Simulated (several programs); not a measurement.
**Many methods on one cell: ZnF₂ (rutile)**

Measured values to be reproduced:
- volume: 11.55 Å³ an atom (from the lattice constants; tetragonal a; a printed reference work on rutile and cadmium iodide crystal structures)

Rutile ZnF₂, relaxed with r2SCAN in the unnamed code, was computed with several methods. The symmetry is P4_2/mnm (No. 136, tetragonal); conventional cell a = 4.703 Å, c = 3.127 Å, 11.53 Å³ an atom. Zn is surrounded by 6 F at 2.02–2.04 Å; F is surrounded by 3 Zn at 2.02–2.04 Å. The values are computed, spin-unpolarised.

```cif
data_structure
_symmetry_space_group_name_H-M 'P4_2/mnm'
_symmetry_Int_Tables_number 136
_cell_length_a 4.7034
_cell_length_b 4.7034
_cell_length_c 3.1268
_cell_angle_alpha 90.000
_cell_angle_beta 90.000
_cell_angle_gamma 90.000
_cell_volume 69.17
loop_
_atom_site_label
_atom_site_type_symbol
_atom_site_symmetry_multiplicity
_atom_site_Wyckoff_symbol
_atom_site_fract_x
_atom_site_fract_y
_atom_site_fract_z
_atom_site_occupancy
Zn1 Zn 2 a 0.00000 0.00000 0.00000 1
F1 F 4 f 0.30319 0.30319 0.00000 1
```

Gaps and times are for a single point on this cell; volume and bulk modulus come from each method's own relaxation or energy curve at fixed shape, which is too stiff where a cell has free coordinates or axes. Times are rough, from shared hosts (AMD EPYC 7R43 64-Core Processor; Arm Neoverse V2; NVIDIA H100 80GB HBM3), and each method has its own mesh and cell size. A dagger marks a closed or tiny gap in a crystal that DFT finds insulating: a failure of the method or a wrong SCF state. A double dagger marks a value from a curve with shape and coordinates held. A star marks a curve whose lowest point is an end point. PM6 (MOPAC), PM7 (MOPAC), GFN1-xTB (tblite), GFN2-xTB (tblite) treat a cluster of cells at its zone centre, which samples few k points: where these miss a band edge, the gap comes out too large for that reason alone. Gaps from k meshes are read at a limited set of points (mesh, symmetry points, PBE's band edges), so each method's own least gap may be somewhat smaller. xTB and the PM methods were fitted mostly to molecules, and can miss a solid's gap by electronvolts. Minimal bases can be far off for gaps. Times of the plane-wave ladder aren't listed, since it ran on unlike processors and cards. GLLB-SC's gap includes the derivative discontinuity. d marks a direct gap, i an indirect one (no mark: not told apart), a dash a value that wasn't computed or didn't pass its checks.

| method | kind | gap (eV) | own volume (Å³/atom) | bulk modulus (GPa) | atoms computed | processor time |
| --- | --- | --- | --- | --- | --- | --- |
| PBEsol | semilocal | – | 11.61 | – | 6 | – |
| light PBE (260 eV and a coarse mesh) | light plane-wave | 3.90 d | – | – | 6 | 1.1 s |
| GFN1-xTB (tblite) | tight binding | 1.04† | – | – | cluster | – |
| PM7 (MOPAC) | semi-empirical | 3.48 | – | – | cluster | – |
| PM6 (MOPAC) | semi-empirical | 3.56 | – | – | cluster | – |
| GFN2-xTB (tblite) | tight binding | 5.71 | 10.31*‡ | 59*‡ | cluster | – |
| PBE | semilocal | 3.58 d | 12.20 | 103‡ | 6 | – |
| LDA | semilocal | 3.37 d | 11.04 | – | 6 | – |
| PBE/SZV (CP2K) | small basis | 3.33 d | 12.76*‡ | 106*‡ | 6 | – |
| r2SCAN | semilocal | 4.28 d | 11.53 | 122‡ | 6 | – |
| PBE/DZVP (CP2K) | small basis | 3.55 d | 12.28‡ | 104‡ | 6 | – |
| GLLB-SC (GPAW) | model potential | 6.66 | – | – | 6 | – |
| PBE0 | hybrid | 6.90 i | – | – | 6 | – |
| Hartree-Fock | exact exchange | 17.08 i | – | – | 6 | – |
| HSE06 | hybrid | 6.16 i | – | – | 6 | – |
| DDH-PBE0 | hybrid | 8.77 i | – | – | 6 | – |

Against HSE06 (6.16 eV) and with closed or daggered gaps left aside, the nearest gap at the points sampled is that of GFN2-xTB (tblite) (-0.45 eV) and the farthest that of Hartree-Fock (+10.92 eV). HSE06 is only a yardstick of convenience: for gaps this wide it usually falls short of measured ones, so a larger value can be the better one.

Volumes against r2SCAN's: PBEsol +0.7 %, PBE +5.8 %, LDA -4.3 %.

Comparison with experiment:
- Volume, measured 11.55 Å³ an atom: PBEsol +0.5 %, PBE +5.6 %, LDA -4.5 %, r2SCAN -0.2 %.
The calculations are for a static lattice; samples hold vibrations, temperature and, in optical gaps, excitons. A measured value is shown where most reports agree with it, and only for the quantities listed.
